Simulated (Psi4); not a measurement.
**PO (Phosphorus monoxide) at UBLYP/cc-pVTZ**

Aim: the vertical doublet–quartet gap of PO (Phosphorus monoxide) at UBLYP/cc-pVTZ, from 2 runs. 

The results are computed with Psi4 1.11.

1 further run of the same task is left out (it didn't finish).

**What is known from experiment.**

Q: How long is the bond?
A: Ultraviolet spectroscopy gives an equilibrium length $r_e = 1.4759$ Å [6]. An older compiled distance is $147.4$ pm [5]. Another old value, $1.449$ Å [4], is too short: it disagrees with the rotational constant below, whereas $1.4759$ Å fits it.

Q: What is the rotational constant?
A: For $^{31}\mathrm{P}^{16}\mathrm{O}$ in its $X\,^2\Pi$ ground state, the compiled $B_e$ is $0.7337$ cm$^{-1}$ [1].

Q: How far is the ground state split?
A: The two components of $X\,^2\Pi$ lie $223.8$ cm$^{-1}$ apart, an old value read from the heads of electronic bands [8].

Q: How strongly does PO bind an electron?
A: Compiled electron affinities of the neutral radical are $1.092$ eV [3] and $1.11$ eV [2], the latter being the older value. Spin-orbit coupling lowers neutral PO by half the doublet splitting, so a calculation without it overestimates the affinity by roughly $0.01$ eV on this account.

Q: How strong is the bond?
A: The compiled bond energy is $141$ kcal/mol [7]. Zero-point vibration takes up roughly $2$ kcal/mol of the well depth, so a static calculation should give a larger figure than a dissociation energy counted from the lowest vibrational level.

Sources

[1] a printed reference work, on spectroscopic constants of diatomic molecules
[2] a printed reference work, on molecular dipole moments, polarizabilities and electron affinities
[3] a printed reference work, on electron affinities of atoms and small molecules
[4] a printed reference work, on dissociation energies and lengths of chemical bonds
[5] a printed reference work, on bond energies and lengths of gaseous monoxides
[6] a printed reference work, on gas-phase molecular structures of inorganic molecules
[7] a printed reference work, on lone pairs, electronegativity and diatomic bond energies
[8] a printed reference work, on spectroscopic constants of diatomic molecules

This is context; the session makes no direct comparison.

## (1) The system as given

PO has 2 atoms, charge 0, and is taken as a doublet. As SMILES, `O=[P]`. The shape is that of a PBE0-D4/def2-TZVP optimisation.

Bond lengths: O1–P2 1.474 Å.

## (2) Energy and forces at UBLYP/cc-pVTZ

input.inp

```
memory 2200 mb

molecule system {
  0 2
  O      0.000000     0.000000    -0.009450
  P      0.000000     0.000000     1.464540
  symmetry c1
  no_reorient
  no_com
}

set reference uks
set puream true
set e_convergence 1e-09
set d_convergence 1e-08
set scf_type pk
set dft_radial_points 99
set dft_spherical_points 590
set maxiter 100

E, wfn = gradient("blyp/cc-pVTZ", return_wfn=True)
oeprop(wfn, "MAYER_INDICES", "WIBERG_LOWDIN_INDICES", "MULLIKEN_CHARGES")
print_variables()
```

The run is started by

```console
$ psi4 -i input.inp -o input.out -n 1
```

input.out:

```text
[...]
  Running in c1 symmetry.
[...]
  Nuclear repulsion =   43.081204947387704
[...]
  Multiplicity = 2
[...]
  Nalpha       = 12
  Nbeta        = 11
[...]
    Number of basis functions: 64
[...]
   @UKS iter   1:  -416.30204703417911   -3.36253e-02   1.36688e-02 DIIS/ADIIS
[...]
   @UKS iter  12:  -416.58637292095028   -2.44427e-12   5.27387e-09 DIIS
[...]
   @S^2 Observed:                7.527493106E-01
[...]
    Orbital Energies [Eh]
    ---------------------
    Alpha Occupied:
       1A    -76.456361     2A    -18.808774     3A     -6.366841
       4A     -4.596603     5A     -4.590481     6A     -4.588869
       7A     -0.932728     8A     -0.494457     9A     -0.349585
      10A     -0.348896    11A     -0.339668    12A     -0.155126
    Alpha Virtual:
      13A     -0.148792    14A      0.004390    15A      0.197050
      16A      0.223788    17A      0.227220    18A      0.228195
      19A      0.229124    20A      0.265843    21A      0.335056
      22A      0.335411    23A      0.481872    24A      0.612282
      25A      0.613653    26A      0.677595    27A      1.108164
[...]
  @UKS Final Energy:  -416.58637292095028
   => Energetics <=
    Nuclear Repulsion Energy =             43.0812049473877039
    One-Electron Energy =                -660.8289944083362570
    Two-Electron Energy =                 232.9357263786644126
    DFT Exchange-Correlation Energy =     -31.7743098386661629
    Empirical Dispersion Energy =           0.0000000000000000
    VV10 Nonlocal Energy =                  0.0000000000000000
    Total Energy =                       -416.5863729209502822
[...]
 Multipole Moments:
 ------------------------------------------------------------------------------------
     Multipole            Electronic (a.u.)      Nuclear  (a.u.)        Total (a.u.)
 ------------------------------------------------------------------------------------
 L = 1.  Multiply by 2.5417464519 to convert [e a0] to [Debye]
 Dipole X            :          0.0000000            0.0000000            0.0000000
 Dipole Y            :         -0.0000000            0.0000000           -0.0000000
 Dipole Z            :        -40.6537508           41.3708292            0.7170784
 Magnitude           :                                                    0.7170784
[...]
  -Total Gradient:
     Atom            X                  Y                   Z
    ------   -----------------  -----------------  -----------------
       1        0.000000000000     0.000000000000     0.039442751766
       2       -0.000000000000     0.000000000000    -0.039443299473
[...]
  Mulliken Charges: (a.u.)
   Center  Symbol    Alpha    Beta     Spin     Total
       1     O     4.26845  4.04319  0.22525 -0.31164
       2     P     7.73155  6.95681  0.77475  0.31164
   Total alpha = 12.00000, Total beta = 11.00000, Total charge =  0.00000
  Mayer Bond Indices:
  Total Bond Index:
  Irrep: 1 Size: 2 x 2
                 1                   2
[...]
```

It took 7.8 s on 1 thread of Intel Xeon 6975P-C (Granite Rapids), shared host; peak memory 0.63 GiB.

## (3) The quartet at the same level

input.in

```
memory 2.2 GB

molecule geom {
  0 4
  O      0.000000     0.000000    -0.009450
  P      0.000000     0.000000     1.464540
  symmetry c1
  no_reorient
  no_com
}

set basis cc-pVTZ
set reference uks
set puream true
set e_convergence 1e-09
set d_convergence 1e-08
set scf_type pk
set dft_radial_points 99
set dft_spherical_points 590
set maxiter 100

E = gradient('blyp')
```

The run is started by

```console
$ psi4 input.in input.out -n 1
```

input.out:

```text
[...]
  Running in c1 symmetry.
[...]
  Nuclear repulsion =   43.081204947387704
[...]
  Multiplicity = 4
[...]
  Nalpha       = 13
  Nbeta        = 10
[...]
    Number of basis functions: 64
[...]
   @UKS iter   1:  -416.19188795745401    7.65338e-02   1.23757e-02 ADIIS/DIIS
[...]
   @UKS iter  12:  -416.42728134414511   -2.27374e-13   8.59006e-09 DIIS
[...]
   @S^2 Observed:                3.754778049E+00
[...]
    Orbital Energies [Eh]
    ---------------------
    Alpha Occupied:
       1A    -76.472780     2A    -18.841454     3A     -6.381432
       4A     -4.611818     5A     -4.605462     6A     -4.605462
       7A     -0.969800     8A     -0.534391     9A     -0.395064
      10A     -0.370764    11A     -0.370764    12A     -0.173795
      13A     -0.173795
    Alpha Virtual:
      14A     -0.013040    15A      0.185331    16A      0.216522
      17A      0.216522    18A      0.224027    19A      0.224027
      20A      0.246015    21A      0.316794    22A      0.316794
      23A      0.460207    24A      0.595902    25A      0.595902
[...]
  @UKS Final Energy:  -416.42728134414511
   => Energetics <=
    Nuclear Repulsion Energy =             43.0812049473877039
    One-Electron Energy =                -660.3015537996523108
    Two-Electron Energy =                 232.5867893312552610
    DFT Exchange-Correlation Energy =     -31.7937218231358045
    Empirical Dispersion Energy =           0.0000000000000000
    VV10 Nonlocal Energy =                  0.0000000000000000
    Total Energy =                       -416.4272813441451149
[...]
 Multipole Moments:
 ------------------------------------------------------------------------------------
     Multipole            Electronic (a.u.)      Nuclear  (a.u.)        Total (a.u.)
 ------------------------------------------------------------------------------------
 L = 1.  Multiply by 2.5417464519 to convert [e a0] to [Debye]
 Dipole X            :         -0.0000000            0.0000000           -0.0000000
 Dipole Y            :          0.0000000            0.0000000            0.0000000
 Dipole Z            :        -40.8536929           41.3708292            0.5171363
 Magnitude           :                                                    0.5171363
[...]
  -Total Gradient:
     Atom            X                  Y                   Z
    ------   -----------------  -----------------  -----------------
       1       -0.000000000000    -0.000000000000     0.114135973599
       2        0.000000000000    -0.000000000000    -0.114136525776
[...]
```

Run time: 9 s. Hardware: 1 thread of Intel Xeon 6975P-C (Granite Rapids), shared host; peak memory 0.63 GiB.

## (4) Results

At UBLYP/cc-pVTZ:

```
                                        quantity          value
                           doublet: total energy  -416.58637 Eh
                          doublet: dipole moment         1.82 D
     doublet: HOMO energy (highest over α and β)       -4.22 eV
      doublet: LUMO energy (lowest over α and β)       -4.05 eV
                                   doublet: ⟨S²⟩          0.753
               doublet: largest force on an atom     2.028 eV/Å
                           quartet: total energy  -416.42728 Eh
                          quartet: dipole moment         1.31 D
     quartet: HOMO energy (highest over α and β)       -4.73 eV
                                   quartet: ⟨S²⟩          3.755
               quartet: largest force on an atom     5.869 eV/Å
vertical energy of the quartet above the doublet       4.329 eV
```

At this shape the quartet lies 4.33 eV (100 kcal/mol) above the doublet. The largest force (doublet) is 2.03 eV/Å: the shape isn't a stationary point for this species at this level.
